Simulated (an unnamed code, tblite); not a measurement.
Computed vertical ionisation energy of HgBr2. Total charge 0; singlet. The ion is a doublet. Geometry: PBE-D4/def2-TZVP. The unnamed code on 2 threads of Arm Neoverse V2 on a shared host (xTB through tblite on one thread); times are rough and summed over both states.

```xyz
3

Hg    0.000    0.000    0.000
Br    1.983   -0.136    1.373
Br   -1.983    0.136   -1.373
```

In the def2 sets Hg takes a core potential; there is no spin–orbit coupling. The xTB rows come from tblite. B3LYP takes the VWN-RPA correlation. HOMO above LUMO, or a gap near zero within one spin, warns that the state may not be the lowest or that an electron is smeared out.

Estimate what each level gives, at what cost, and how far from experiment: GFN2-xTB; GFN1-xTB; PBE-D4/def2-TZVP; B3LYP-D4/def2-TZVP; PBE0-D4/def2-TZVP; r2SCAN-D4/def2-TZVP.


```
                            level  wall time  ionisation energy (eV)  computed − measured (eV)                                     remarks
                         GFN2-xTB          –                   15.46                      4.90                                           –
                         GFN1-xTB          –                   15.91                      5.35                                           –
                 PBE-D4/def2-TZVP       24 s                    9.97                     -0.59  gap within one spin near zero (+1 doublet)
               B3LYP-D4/def2-TZVP       39 s                   10.32                     -0.24                                           –
                PBE0-D4/def2-TZVP       46 s                   10.39                     -0.17                                           –
r2SCAN-D4/def2-TZVP (with forces)    2.5 min                   10.20                     -0.36                                           –
```

Experiment: gas-phase ionisation energy of HgBr2, 10.56 eV (first ionisation energy; Gas-phase molecule value, though the row describes the solid). Source: a printed reference work on mercury species, properties and environmental chemistry. Closest: PBE0-D4/def2-TZVP. Raw xTB energies of ions are shifted by several eV. The computed values are electronic, without zero-point energy or spin–orbit coupling, which matters for Br, Hg.

Wall time of the runs with 3 atoms in the input: PBE-D4/def2-TZVP single point in the unnamed code (2 runs), 2.4 to 22 s each on 2 threads; B3LYP-D4/def2-TZVP single point in the unnamed code (2 runs), 3.8 to 35 s each on 2 threads; PBE0-D4/def2-TZVP single point in the unnamed code (2 runs), 4.4 to 42 s each on 2 threads; r2SCAN-D4/def2-TZVP single point in the unnamed code (2 runs), 7 s to 2.4 min each on 2 threads. They ran on Arm Neoverse V2. The machines were shared, so the times are rough. The unnamed code was a development build.
